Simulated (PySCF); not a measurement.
# One shape, several levels: GeH3Cl (chlorogermane)

Aim: a comparison of 6 runs (HF/STO-3G, HF/3-21G, HF/def2-SVP, HF/cc-pVTZ, B3LYP/6-31G*, PBE0/def2-SVP) of GeH3Cl (chlorogermane). 

The calculation is run with PySCF 2.14.0.

**Experimental background.**

The values here refer to the free GeH₃Cl molecule, a symmetric top of C₃ᵥ symmetry, and all are compiled values from reference works. The Ge–Cl bond length is 2.150 Å, from infrared and microwave spectroscopy of the gas [3]. The total electric dipole moment in the gas phase is 2.13 ± 0.02 D [2].

Vibrational spectroscopy of the gas gives all six fundamentals, three of species a₁ and three doubly degenerate ones of species e. The Ge–H stretches lie at 2121 cm⁻¹ (ν₁, a₁) and 2129.1 cm⁻¹ (ν₄, e) [1]. The GeH₃ deformations follow at 848 cm⁻¹ (ν₂, a₁) and 874.7 cm⁻¹ (ν₅, e), and the GeH₃ rock at 603.9 cm⁻¹ (ν₆, e) [1]. The lowest fundamental, mainly the Ge–Cl stretch, is at 423 cm⁻¹ (ν₃, a₁) [1]. The two Ge–H stretches are thus only about 8 cm⁻¹ apart, with the degenerate one higher, while the two deformations differ by about 27 cm⁻¹ in the same order.

These are observed fundamentals, and anharmonicity places the two Ge–H stretches some tens of cm⁻¹ below the corresponding harmonic frequencies, with much smaller effects expected for the Ge–Cl stretch. The compiled values suit a general check of a calculation better than a fine test.

Sources

[1] a printed reference work, on vibrational frequencies of small polyatomic molecules
[2] a printed reference work, on gas-phase electric dipole moments of inorganic molecules
[3] a printed reference work, on gas-phase molecular structures, bond lengths and angles

This is context; the session makes no direct comparison.

## Step 1: The structure to begin with

GeH3Cl: 5 atoms, total charge 0, spin state singlet. As SMILES, `[Cl][GeH3]`. The coordinates come from a PBE0-D4/def2-TZVP relaxation.

Bond lengths: Cl1–Ge2 2.155 Å, Ge2–H3 1.532 Å, Ge2–H4 1.532 Å, Ge2–H5 1.532 Å. Angles: Cl1–Ge2–H3 107.1°, Cl1–Ge2–H4 107.1°, Cl1–Ge2–H5 107.1°, H3–Ge2–H4 111.7°, H3–Ge2–H5 111.7°, H4–Ge2–H5 111.7°.

## Step 2: Energy and gradient at HF/STO-3G (run 1)

File input.py:

```python
# [Cl][GeH3]
import pyscf.grad
from pyscf import gto, scf

system = gto.M(
    atom='''
Cl  -1.875800  -0.025100   0.641300
Ge   0.161800  -0.013900  -0.060600
H    0.160400   0.656200  -1.438100
H    0.619000  -1.473700  -0.140600
H    0.984500   0.782900   0.956700
''',
    spin=0,
    max_memory=1860,
    basis='sto-3g',
    verbose=3,
    charge=0,
)

mf = scf.RHF(system)
mf.conv_tol = 1e-10
mf.kernel()
if not mf.converged:
    mf = mf.newton().run(mf.mo_coeff, mf.mo_occ)

energy = mf.e_tot
print(f'total energy: {energy:.8f} hartree')
grad = mf.Gradients().kernel()
mf.analyze()
```

On the command line:

```sh
$ OMP_NUM_THREADS=1 python input.py
```

Log:

```text
converged SCF energy = -2508.13618237899
total energy: -2508.13618238 hartree
--------------- RHF gradients ---------------
         x                y                z
0 Cl    -0.0015323215    -0.0000077076     0.0005317284
1 Ge    -0.0292049347    -0.0001762419     0.0100380823
2 H    -0.0001358532     0.0162732380    -0.0334127323
3 H     0.0109974033    -0.0354386188    -0.0019019566
4 H     0.0198757061     0.0193493303     0.0247448782
----------------------------------------------
**** MO energy ****
MO #1   energy= -400.617682302554  occ= 2
MO #2   energy= -103.624912411636  occ= 2
MO #3   energy= -50.4599720533183  occ= 2
MO #4   energy= -45.5243197552678  occ= 2
MO #5   energy= -45.5234706730139  occ= 2
MO #6   energy= -45.5234704747098  occ= 2
MO #7   energy= -10.3173634801314  occ= 2
MO #8   energy= -7.76095821858487  occ= 2
MO #9   energy= -7.75585765249569  occ= 2
MO #10  energy= -7.75585764345239  occ= 2
MO #11  energy= -6.54289567923048  occ= 2
MO #12  energy= -4.58635204624319  occ= 2
MO #13  energy= -4.58270505852983  occ= 2
MO #14  energy= -4.58270470280014  occ= 2
MO #15  energy= -0.988951971001072 occ= 2
MO #16  energy= -0.725370607209904 occ= 2
MO #17  energy= -0.724877369881104 occ= 2
MO #18  energy= -0.724876444469503 occ= 2
MO #19  energy= -0.720662893468561 occ= 2
MO #20  energy= -0.720662670356492 occ= 2
MO #21  energy= -0.673565521670557 occ= 2
MO #22  energy= -0.471360715008789 occ= 2
MO #23  energy= -0.471346866968347 occ= 2
MO #24  energy= -0.423756624395011 occ= 2
MO #25  energy= -0.366917407722879 occ= 2
MO #26  energy= -0.366914108713457 occ= 2
MO #27  energy= 0.317645365385794  occ= 0
MO #28  energy= 0.450892966108715  occ= 0
MO #29  energy= 0.493548779662957  occ= 0
MO #30  energy= 0.49359085064673   occ= 0
 ** Mulliken atomic charges  **
charge of    0Cl =     -0.31653
charge of    1Ge =      0.59575
charge of    2H =     -0.09307
charge of    3H =     -0.09307
charge of    4H =     -0.09308
Dipole moment(X, Y, Z, Debye):  2.90715,  0.01594, -1.00167
```

Wall time 2.8 s (1 thread of Intel Xeon at 2.50GHz (Skylake/Cascade Lake), shared host); peak memory 0.12 GiB.

## Step 3: Energy and gradient at HF/3-21G (run 2)

File input.py:

```python
import pyscf.grad
from pyscf import gto, scf

mol = gto.M(
    atom='''
Cl      -1.875800      -0.025100       0.641300
Ge       0.161800      -0.013900      -0.060600
H        0.160400       0.656200      -1.438100
H        0.619000      -1.473700      -0.140600
H        0.984500       0.782900       0.956700
''',
    basis='3-21g',
    max_memory=1860,
    charge=0,
    verbose=4,
)

hf = scf.RHF(mol)
hf.conv_tol = 1e-10
hf.kernel()
if not hf.converged:
    hf = hf.newton().run(hf.mo_coeff, hf.mo_occ)

etot = hf.e_tot
print(f'total energy: {etot:.8f} hartree')
grad = hf.Gradients().kernel()
hf.analyze()
```

On the command line:

```sh
$ OMP_NUM_THREADS=1 python input.py
```

Log:

```text
PySCF version 2.14.0

[... 55 lines left out ...]
converged SCF energy = -2524.39582017685
[... 17 lines left out ...]
Two-electron Coulomb Energy =         1274.818804964146921
[... 7 lines left out ...]
MO #5   energy= -45.9832258056917  occ= 2
[... 5 lines left out ...]
MO #11  energy= -7.1997886110528   occ= 2
[... 5 lines left out ...]
MO #17  energy= -1.60247153535465  occ= 2
[... 5 lines left out ...]
MO #23  energy= -0.52688016740039  occ= 2
[... 5 lines left out ...]
MO #29  energy= 0.187082400270981  occ= 0
[... 5 lines left out ...]
MO #35  energy= 0.787565203474796  occ= 0
[... 5 lines left out ...]
MO #41  energy= 1.32938323000074   occ= 0
[... 49 lines left out ...]
Dipole moment(X, Y, Z, Debye):  3.14768,  0.01719, -1.08458
```

Run time: 3.3 s. Hardware: 1 thread of Intel Xeon at 2.50GHz (Skylake/Cascade Lake), shared host; peak memory 0.12 GiB.

## Step 4: Energy and gradient at HF/def2-SVP (run 3)

File job.py:

```python
import pyscf.grad
from pyscf import gto, scf

molecule = gto.Mole()
molecule.atom = '''
Cl  -1.875800  -0.025100   0.641300
Ge   0.161800  -0.013900  -0.060600
H    0.160400   0.656200  -1.438100
H    0.619000  -1.473700  -0.140600
H    0.984500   0.782900   0.956700
'''
molecule.basis = 'def2-svp'
molecule.max_memory = 1860
molecule.verbose = 3
molecule.build()

mf = scf.RHF(molecule)
mf.conv_tol = 1e-10
mf.kernel()
if not mf.converged:
    mf = mf.newton().run(mf.mo_coeff, mf.mo_occ)

etot = mf.e_tot
print(f'total energy: {etot:.8f} hartree')
grad = mf.Gradients().kernel()
mf.analyze()
```

On the command line:

```sh
$ OMP_NUM_THREADS=1 python job.py
```

Log:

```text
converged SCF energy = -2536.23786257831
[... 10 lines left out ...]
MO #1   energy= -405.237813325998  occ= 2
[... 7 lines left out ...]
MO #9   energy= -8.01006147986808  occ= 2
[... 7 lines left out ...]
MO #17  energy= -1.67446788654465  occ= 2
[... 7 lines left out ...]
MO #25  energy= -0.438339131482363 occ= 2
[... 7 lines left out ...]
MO #33  energy= 0.418312255506547  occ= 0
[... 7 lines left out ...]
MO #41  energy= 0.91763561040452   occ= 0
[... 7 lines left out ...]
MO #49  energy= 1.23852490448316   occ= 0
[... 7 lines left out ...]
MO #57  energy= 2.0055660895775    occ= 0
[... 7 lines left out ...]
MO #65  energy= 3.05388396612316   occ= 0
[... 6 lines left out ...]
Dipole moment(X, Y, Z, Debye):  2.06971,  0.01127, -0.71321
```

It took 6.9 s on 1 thread of Intel Xeon at 2.50GHz (Skylake/Cascade Lake), shared host; peak memory 0.14 GiB.

Runs 4 to 5 aren't shown in full; the table further down has their settings and results.

## Step 5: Energy and gradient at PBE0/def2-SVP (run 6)

File input.xyz:

```xyz
5
ClGeH3
Cl    -1.875800    -0.025100     0.641300
Ge     0.161800    -0.013900    -0.060600
H      0.160400     0.656200    -1.438100
H      0.619000    -1.473700    -0.140600
H      0.984500     0.782900     0.956700
```

File calc.py:

```python
from pyscf import gto, dft

molecule = gto.M(
    atom='input.xyz',
    spin=0,
    max_memory=1860,
    basis='def2-svp',
    verbose=4,
)

mf = dft.RKS(molecule, xc='pbe0')
mf.grids.level = 5
mf.conv_tol = 1e-10
mf.kernel()
if not mf.converged:
    mf = mf.newton().run(mf.mo_coeff, mf.mo_occ)

e_tot = mf.e_tot
print(f'total energy: {e_tot:.8f} hartree')
grad = mf.nuc_grad_method().kernel()
dip = mf.dip_moment()
pop, q = mf.mulliken_pop()
```

On the command line:

```sh
$ OMP_NUM_THREADS=1 python calc.py
```

Log:

```text
PySCF version 2.14.0

[... 70 lines left out ...]
converged SCF energy = -2538.21001124464
total energy: -2538.21001124 hartree
[... 12 lines left out ...]
Dipole moment(X, Y, Z, Debye):  1.84990,  0.01008, -0.63744
[... 71 lines left out ...]
charge of    4H =     -0.04973
```

Run time: 24 s. Hardware: 1 thread of Intel Xeon at 2.50GHz (Skylake/Cascade Lake), shared host; peak memory 0.64 GiB.

## Step 6: Overview of the runs

| run | level | Cartesian functions | integration grid | energy (Eh) | dipole moment (D) | HOMO energy (eV) | LUMO energy (eV) | wall time |
| --- | --- | --- | --- | --- | --- | --- | --- | --- |
| 1 | HF/STO-3G | no | – | -2508.136182 | 3.07 | -9.98 | 8.64 | 2.8 s |
| 2 | HF/3-21G | no | – | -2524.395820 | 3.33 | -12.07 | 2.68 | 3.3 s |
| 3 | HF/def2-SVP | no | – | -2536.237863 | 2.19 | -11.93 | 3.36 | 6.9 s |
| 4 | HF/cc-pVTZ | no | – | -2536.710072 | 2.16 | -12.04 | 2.71 | 60 s |
| 5 | B3LYP/6-31G* (Cartesian functions) | yes | 5 | -2538.795672 | 2.21 | -8.38 | -0.61 | 25 s |
| 6 | PBE0/def2-SVP | no | 5 | -2538.210011 | 1.96 | -8.60 | -0.05 | 24 s |

## Step 7: Outcome

| quantity | value |
| --- | --- |
| run 6: total energy | -2538.21001 Eh |
| run 6: dipole moment | 1.96 D |
| run 6: HOMO energy | -8.60 eV |
| run 6: LUMO energy | -0.05 eV |
| run 6: HOMO–LUMO gap | 8.56 eV |
| run 6: largest force on an atom | 0.181 eV/Å |

The dipole moment (its size) runs from 1.96 D (PBE0/def2-SVP) to 3.33 D (HF/3-21G). The two ends differ in method and basis. The HOMO–LUMO gap runs from 7.77 eV (B3LYP/6-31G*) to 18.63 eV (HF/STO-3G). Totals of different functionals can't be ranked against each other. In run 1 the basis is minimal, so the values are rough. All runs together took 2 min, the longest 60 s.
